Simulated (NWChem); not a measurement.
# One shape, several levels: GeH4 (germane)

We compute a comparison of 6 runs (BHLYP/def2-TZVP, r2SCAN/def2-TZVP, B2PLYP/def2-TZVP, B3LYP/def2-TZVP, wB97X/def2-TZVP, MP3/def2-TZVP) of GeH4 (germane). 

Program for the calculation: NWChem 7.3.0.

**What is known from experiment.**

All the values below are taken from reference works and serve as general checks on a calculation rather than fine tests.

The Ge-H bond length of the tetrahedral molecule is given as 1.5251 Å, from infrared and Raman spectroscopy [2], and as 1.527 Å [1]. The two differ by about 0.002 Å, so either can serve as the reference for a computed geometry.

The fundamentals from vibrational spectroscopy are ν1 (a1) at 2106 cm⁻¹, ν2 (e) at 930.9 cm⁻¹, ν3 (t2) at 2113.6 cm⁻¹ and ν4 (t2) at 819.3 cm⁻¹ [3]. The antisymmetric stretch is also listed at 2114 cm⁻¹ [1]. In these older values the two stretches lie about 8 cm⁻¹ apart; later high-resolution work puts them closer still, within roughly 1 cm⁻¹, so their order is a poor test of a harmonic calculation. Against a static calculation, zero-point motion lengthens the bond by roughly 0.01 Å, and anharmonicity lowers the stretching fundamentals by roughly 80 cm⁻¹ from their harmonic values.

Soft X-ray absorption shows Ge 3p excitation lines at 124.7 and 129.7 eV [4]. These compare with energies of core-excited states, not with ground-state orbital energies.

The ⁷³Ge NMR shift is −283.7 ppm relative to Me4Ge [5], probably measured in the liquid or in solution rather than in the gas, so it is only a rough guide for the free molecule; a computed counterpart needs the shielding of both molecules at the same level of theory.

Two energies call for caution. The proton affinity, for formation of GeH5⁺, is 166.2 kcal/mol from work of 1980 [6]; it is tied to the scale of its time, and the later scale is higher. The first ionisation potential is listed as 11.33 eV [6], an old onset value well above the adiabatic threshold of about 10.5 eV from later photoionisation work, and it is not a sound reference for an adiabatic calculation.

Sources

[1] a printed reference work, on XH stretching frequencies of simple hydrides
[2] a printed reference work, on gas-phase molecular structures, bond lengths and angles
[3] a printed reference work, on vibrational frequencies of small polyatomic molecules
[4] a printed reference work, on synchrotron absorption and photoionization spectroscopy of molecules
[5] a printed reference work, on NMR chemical shifts of germanium, tin and lead
[6] a printed reference work, on gas-phase ion energetics and ionization potentials

This is context; the session makes no direct comparison.

## 1. The structure to begin with

GeH4: 5 atoms, total charge 0, spin state singlet. As SMILES, `[GeH4]`. Geometry: relaxed at PBE0-D4/def2-TZVP.

Bond lengths: Ge1–H2 1.534 Å, Ge1–H3 1.534 Å, Ge1–H4 1.534 Å, Ge1–H5 1.534 Å. Angles: H2–Ge1–H3 109.5°, H2–Ge1–H4 109.5°, H2–Ge1–H5 109.5°, H3–Ge1–H4 109.5°, H3–Ge1–H5 109.5°, H4–Ge1–H5 109.5°.

## 2. Energy and forces at BHLYP/def2-TZVP (run 1)

Contents of geh4.xyz:

```xyz
5
GeH4
Ge     0.000100     0.000100     0.000000
H      1.148100    -0.756300     0.680600
H     -1.238800    -0.030000     0.904200
H     -0.329200    -0.669100    -1.340600
H      0.419800     1.455400    -0.244100
```

Contents of run.py:

```python
from ase.io import read
from ase.calculators.nwchem import NWChem

atoms = read('geh4.xyz')

calc = NWChem(
    label='geh4',
    theory='dft',
    memory='2200 mb',
    basis='def2-TZVP',
    basispar='spherical bse',
    dft={'xc': 'bhlyp', 'mult': '1', 'grid': 'xfine', 'convergence': 'energy 1e-08', 'iterations': '100', 'mulliken': None, 'print': 'low'},
)
atoms.calc = calc

forces = atoms.get_forces()
e = atoms.get_potential_energy()
print(f"E = {e:.6f} eV")
print("forces (eV/A):")
for s, f in zip(atoms.symbols, forces):
    print(f"{s:2s} {f[0]:10.5f} {f[1]:10.5f} {f[2]:10.5f}")
```

Started as:

```sh
$ export ASE_NWCHEM_COMMAND="nwchem PREFIX.nwi > PREFIX.nwo"
$ python run.py
```

The program printed:

```text
E = -56582.391044 eV
forces (eV/A):
Ge   -0.00118    0.00031   -0.00062
H    -0.08767    0.05872   -0.05240
H     0.09544    0.00273   -0.06957
H     0.02587    0.05235    0.10362
H    -0.03245   -0.11411    0.01903
```

The calculator wrote geh4.nwi:

```
title "geh4"

permanent_dir geh4

scratch_dir geh4

start geh4

geometry units angstrom nocenter noautosym noautoz
  Ge 1.0000000000000000e-04 1.0000000000000000e-04 0.0000000000000000e+00
  H  1.1480999999999999e+00 -7.5629999999999997e-01 6.8059999999999998e-01
  H  -1.2387999999999999e+00 -2.9999999999999999e-02 9.0420000000000000e-01
  H  -3.2919999999999999e-01 -6.6910000000000003e-01 -1.3406000000000000e+00
  H  4.1980000000000001e-01 1.4554000000000000e+00 -2.4410000000000001e-01
end

memory 2200 mb

basis spherical bse noprint
   * library def2-TZVP
end

dft
  xc bhlyp
  mult 1
  grid xfine
  convergence energy 1e-08
  iterations 100
  mulliken
  print low
end

task dft gradient
```

geh4.nwo:

```text
Northwest Computational Chemistry Package (NWChem) 7.3.0
             --------------------------------------------------------

           Job information
           ---------------

    nwchem branch   = 7.3.0
    use scalapack   = T
    input           = geh4.nwi
    prefix          = geh4.
    data base       = geh4/geh4.db
    status          = startup
    nproc           =        1

           Memory information
           ------------------

    heap     =     72089598 doubles =      550.0 Mbytes
    stack    =     72089595 doubles =      550.0 Mbytes
    global   =    144179200 doubles =     1100.0 Mbytes (distinct from heap & stack)
    total    =    288358393 doubles =     2200.0 Mbytes
    verify   = yes
    hardfail = no

           Directory information
           ---------------------

  0 permanent = geh4
  0 scratch   = geh4

                                NWChem Input Module
                                -------------------

                                       geh4
                                       ----

[... 24 lines left out ...]
            Nuclear Dipole moment (a.u.)
[... 68 lines left out ...]
   convergence    iter        energy       DeltaE   RMS-Dens  Diis-err    time
[... 9 lines left out ...]
         Total DFT energy =    -2079.364534893226
      One electron energy =    -2987.884761375670
           Coulomb energy =      943.624404572331
    Exchange-Corr. energy =      -80.524605579612
 Nuclear repulsion energy =       45.420427489725
[... 17 lines left out ...]
     -------------------------------------------
      Total Density - Lowdin Population Analysis
     -------------------------------------------

    Atom       Charge   Shell Charges
 -----------   ------   -------------------------------------------------------
    1 Ge  32    31.69   2.00  2.00  1.11  0.83  0.57  0.43  5.92  3.98  2.06  1.33  1.18  8.52  1.22  0.34  0.19  0.03
    2 H    1     1.08   0.24  0.49  0.32  0.03
    3 H    1     1.08   0.24  0.49  0.32  0.03
    4 H    1     1.08   0.24  0.49  0.32  0.03
    5 H    1     1.08   0.24  0.49  0.32  0.03

                         DFT ENERGY GRADIENTS

    atom               coordinates                        gradient
                 x          y          z           x          y          z
   1 Ge      0.000189   0.000189   0.000000    0.000023  -0.000006   0.000012
   2 H       2.169594  -1.429200   1.286148    0.001705  -0.001142   0.001019
   3 H      -2.340993  -0.056692   1.708690   -0.001856  -0.000053   0.001353
   4 H      -0.622098  -1.264416  -2.533367   -0.000503  -0.001018  -0.002015
   5 H       0.793307   2.750307  -0.461282    0.000631   0.002219  -0.000370

 Task  times  cpu:       27.8s     wall:       27.8s
 Total times  cpu:       27.8s     wall:       27.8s
```

Run time: 29 s. Hardware: 1 thread of Intel Xeon Platinum 8259CL at 2.50GHz (Skylake/Cascade Lake), shared host; peak memory 0.14 GiB.

## 3. Energy and forces at r2SCAN/def2-TZVP (run 2)

Contents of m1.nw:

```
start m1
memory total 2200 mb
charge 0

geometry units angstroms noautosym nocenter noautoz
  Ge    0.000100    0.000100    0.000000
  H     1.148100   -0.756300    0.680600
  H    -1.238800   -0.030000    0.904200
  H    -0.329200   -0.669100   -1.340600
  H     0.419800    1.455400   -0.244100
end

basis spherical bse
  * library def2-TZVP
end

dft
  xc r2scan
  mult 1
  grid xfine
  convergence energy 1e-08
  iterations 100
  mulliken
  print low
end

task dft gradient
```

Started as:

```sh
$ nwchem m1.nw > m1.out
```

The program printed:

```text
[...]
 d= 0,ls=0.0,diis     1  -2079.3542974967 -2.12D+03  4.75D-03  4.07D-01     5.5
[...]
 d= 0,ls=0.0,diis     7  -2079.3733472674 -1.70D-09  2.63D-07  5.90D-11    28.9
         Total DFT energy =    -2079.373347267448
      One electron energy =    -2987.658063572686
           Coulomb energy =      943.354662326465
    Exchange-Corr. energy =      -80.490373510952
 Nuclear repulsion energy =       45.420427489725
[...]
      Total Density - Mulliken Population Analysis
     ---------------------------------------------
    Atom       Charge   Shell Charges
 -----------   ------   -------------------------------------------------------
    1 Ge  32    31.99   2.00  2.00  1.17  0.79  0.89  0.55  5.98  4.46  1.54  1.55  0.93  8.83  1.07  0.13  0.07  0.01
    2 H    1     1.00   0.23  0.55  0.21  0.01
    3 H    1     1.00   0.23  0.55  0.21  0.01
    4 H    1     1.00   0.23  0.55  0.21  0.01
    5 H    1     1.00   0.23  0.55  0.21  0.01
[...]
                         DFT ENERGY GRADIENTS
    atom               coordinates                        gradient
                 x          y          z           x          y          z
   1 Ge      0.000189   0.000189   0.000000    0.000021  -0.000008   0.000013
   2 H       2.169594  -1.429200   1.286148    0.000969  -0.000656   0.000583
   3 H      -2.340993  -0.056692   1.708690   -0.001061  -0.000033   0.000774
   4 H      -0.622098  -1.264416  -2.533367   -0.000291  -0.000588  -0.001155
   5 H       0.793307   2.750307  -0.461282    0.000362   0.001285  -0.000213
 Task  times  cpu:       37.0s     wall:       37.0s
 Total times  cpu:       37.0s     wall:       37.0s
```

It took 38 s on 1 thread of Intel Xeon Platinum 8259CL at 2.50GHz (Skylake/Cascade Lake), shared host; peak memory 0.14 GiB.

Runs 3 to 5 aren't shown in full; the table further down has their settings and results.

## 4. The energy at MP3/def2-TZVP (run 6)

Contents of mymol.nw:

```
start mymol
title "GeH4"
memory 2200 mb
geometry units angstroms noautosym nocenter noautoz
  Ge     0.000100     0.000100     0.000000
  H      1.148100    -0.756300     0.680600
  H     -1.238800    -0.030000     0.904200
  H     -0.329200    -0.669100    -1.340600
  H      0.419800     1.455400    -0.244100
end
basis spherical bse
  * library def2-TZVP
end
scf
  singlet
  rhf
  thresh 1e-08
  maxiter 80
end
tce
  scf
  mbpt3
  freeze core 9
  maxiter 60
end
task tce energy
```

Started as:

```sh
$ nwchem mymol.nw > mymol.out
```

The program printed:

```text
[...]
  functions       =    72
[...]
  wavefunction    = RHF
[...]
         Total SCF energy =  -2077.678201162442
      One-electron energy =  -2988.255712353570
      Two-electron energy =    865.157083701403
 Nuclear repulsion energy =     45.420427489725
        Time for solution =     16.9s
[...]
         Wavefunction type : Restricted Hartree-Fock
          No. of electrons :    36
[...]
         Spin multiplicity : singlet
[...]
```

It took 34 s on 1 thread of Intel Xeon Platinum 8259CL at 2.50GHz (Skylake/Cascade Lake), shared host; peak memory 0.65 GiB.

## 5. Overview of the runs

| run | level | task | frozen core orbitals | energy (Eh) | largest force (eV/Å) | wall time |
| --- | --- | --- | --- | --- | --- | --- |
| 1 | BHLYP/def2-TZVP | gradient | – | -2079.364535 | 0.120 | 29 s |
| 2 | r2SCAN/def2-TZVP | gradient | – | -2079.373347 | 0.070 | 38 s |
| 3 | B2PLYP/def2-TZVP | energy | 9 | -2079.007143 | – | 27 s |
| 4 | B3LYP/def2-TZVP | gradient | – | -2079.441743 | 0.034 | 31 s |
| 5 | wB97X/def2-TZVP | gradient | – | -2079.432535 | 0.044 | 65 s |
| 6 | MP3/def2-TZVP | energy | 9 | -2077.954034 | – | 34 s |

## 6. Outcome

| quantity | value |
| --- | --- |
| run 6: total energy | -2077.95403 Eh |
| run 6: HOMO energy (Hartree–Fock orbitals) | -12.88 eV |
| run 6: LUMO energy (Hartree–Fock orbitals) | 4.09 eV |
| run 6: HOMO–LUMO gap (Hartree–Fock orbitals) | 16.97 eV |
| run 6: correlation energy (9 core orbitals frozen) | -275.8 mEh |

In words: Over runs 3, 4, 5 the HOMO–LUMO gap runs from 10.16 eV (B3LYP/def2-TZVP) to 15.19 eV (wB97X/def2-TZVP). Totals of different functionals can't be ranked against each other. All runs together took 3.7 min, the longest 65 s.
